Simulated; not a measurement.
# CrCl₂O₂: basis-set convergence

Aim: see how fast density functionals converge with the basis set for CrCl₂O₂.

Program: an electronic-structure code, Gaussian basis. Level of theory: one geometry, several basis sets. These are calculated values, not measurements.

The runs, in order: PBE0-D4/def2-SVP; ωB97M-V/def2-SVP; PBE0-D4/def2-QZVPP; ωB97M-V/def2-QZVPP; the functionals' def2-TZVPP values are taken from earlier runs.

**1. Structure used throughout**

An earlier PBE0-D4 in a triple-zeta def2 set relaxation fixed the geometry.

SMILES `[O]=[Cr](=[O])([Cl])[Cl]`, 5 atoms, charge 0, spin multiplicity 1.

Atoms are counted from 1 here; the program's logs count them from 0.

Bond lengths: O1–Cr2 1.536 Å, Cr2–O3 1.536 Å, Cr2–Cl4 2.104 Å, Cr2–Cl5 2.104 Å. Angles: O1–Cr2–O3 109.0°, O1–Cr2–Cl4 109.3°, O1–Cr2–Cl5 109.3°, O3–Cr2–Cl4 109.3°, O3–Cr2–Cl5 109.3°, Cl4–Cr2–Cl5 110.7°.

**2. PBE0-D4 in def2-SVP**

File in.yaml:

```yaml
crystal:
  periodic: [false, false, false]
  atoms:
    - {symbol: O, position_ang: [0.374013, -0.065924, 1.559025]}
    - {symbol: Cr, position_ang: [0.088662, -0.087032, 0.049745]}
    - {symbol: O, position_ang: [0.958266, -1.169243, -0.607830]}
    - {symbol: Cl, position_ang: [-1.941927, -0.539541, -0.267359]}
    - {symbol: Cl, position_ang: [0.570886, 1.788040, -0.774981]}
basis:
  gaussian: {orbitals: def2-SVP}
hamiltonian: {xc: pbe0, dispersion: d4}
output: {orbitals: {seedname: orbitals}}
```

Run with:

```
dft run in.yaml --threads 4 --pin off --events-out ev --progress --plain --max-ram 10444MiB
```

The runs that follow: ωB97M-V in def2-SVP; PBE0-D4 in def2-QZVPP; ωB97M-V in def2-QZVPP.

Before running them: what should the planned runs give, taken together? Wanted: PBE0-D4: double and triple zeta above quadruple; ωB97M-V: double and triple zeta above quadruple.

The runs gave:

| quantity | value |
| --- | --- |
| PBE0-D4: double and triple zeta above quadruple | 19.59, 1.58 eV |
| ωB97M-V: double and triple zeta above quadruple | 19.49, 1.50 eV |

What this shows: PBE0-D4 gains 18.01 eV from double to triple zeta, then 1.58 eV more. These are total energies; as a rule much of such shifts cancels in differences, which this series doesn't test.

**Sources of the measured values.**

All values here refer to the gas-phase molecule and come from reference works, so they suit a general check of a calculation better than a fine test.

The compiled enthalpy of formation from the elements is −127.68 kcal/mol at 0 K and −128.6 kcal/mol at 298.15 K [1]. The 0 K value is the closer counterpart of a calculated reaction energy, but it includes zero-point motion, which makes it less negative than a static result by roughly 1–2 kcal/mol.

Photoelectron spectroscopy gives ionisations from ligand np orbitals (chlorine 3p and oxygen 2p) at 12.73, 13.8, 14.2 and 14.8 eV [2]. The first ionisation energy of the molecule is usually put near 12 eV, so none of these four should be taken for it.

In the electronic spectrum, two bands are assigned to charge transfer from ligand np orbitals into chromium 3d π* orbitals, with maxima at 3.04 and 4.21 eV [2]. A second compilation, drawing on work of 1968, describes the absorption as a continuum with peaks at 400 and 290 nm [3], or about 3.1 and 4.3 eV. The two descriptions differ by less than 0.1 eV for either feature. These are positions of maximum absorption, to be compared with vertical excitation energies that carry appreciable intensity, and not with the onset of absorption or with the lowest excited state.

The electric dipole moment is listed as 0.47 D [4]. It is small because the contributions of the Cr–O and Cr–Cl bonds largely cancel in the near-tetrahedral molecule.

Sources

[1] a printed reference work, on standard thermodynamic properties of inorganic substances
[2] a printed reference work, on electronic spectra of transition-metal halide and oxide molecules
[3] a printed reference work, on UV-visible absorption of metal halide vapours
[4] a printed reference work, on dipole moments and liquid properties of inorganic substances

Wall-clock times with 5 atoms in the input: PBE0-D4/def2-SVP single point, 1.4 s; PBE0-D4/def2-TZVPP single point, 3.5 s; wB97M-V/def2-SVP single point, 4.1 s; PBE0-D4/def2-QZVPP single point, 8 s; wB97M-V/def2-TZVPP single point, 13 s; wB97M-V/def2-QZVPP single point, 17 s. They ran on 4 threads of Intel Xeon Platinum 8488C. This isn't a like-for-like benchmark. The hosts were shared, and the program was a development build.
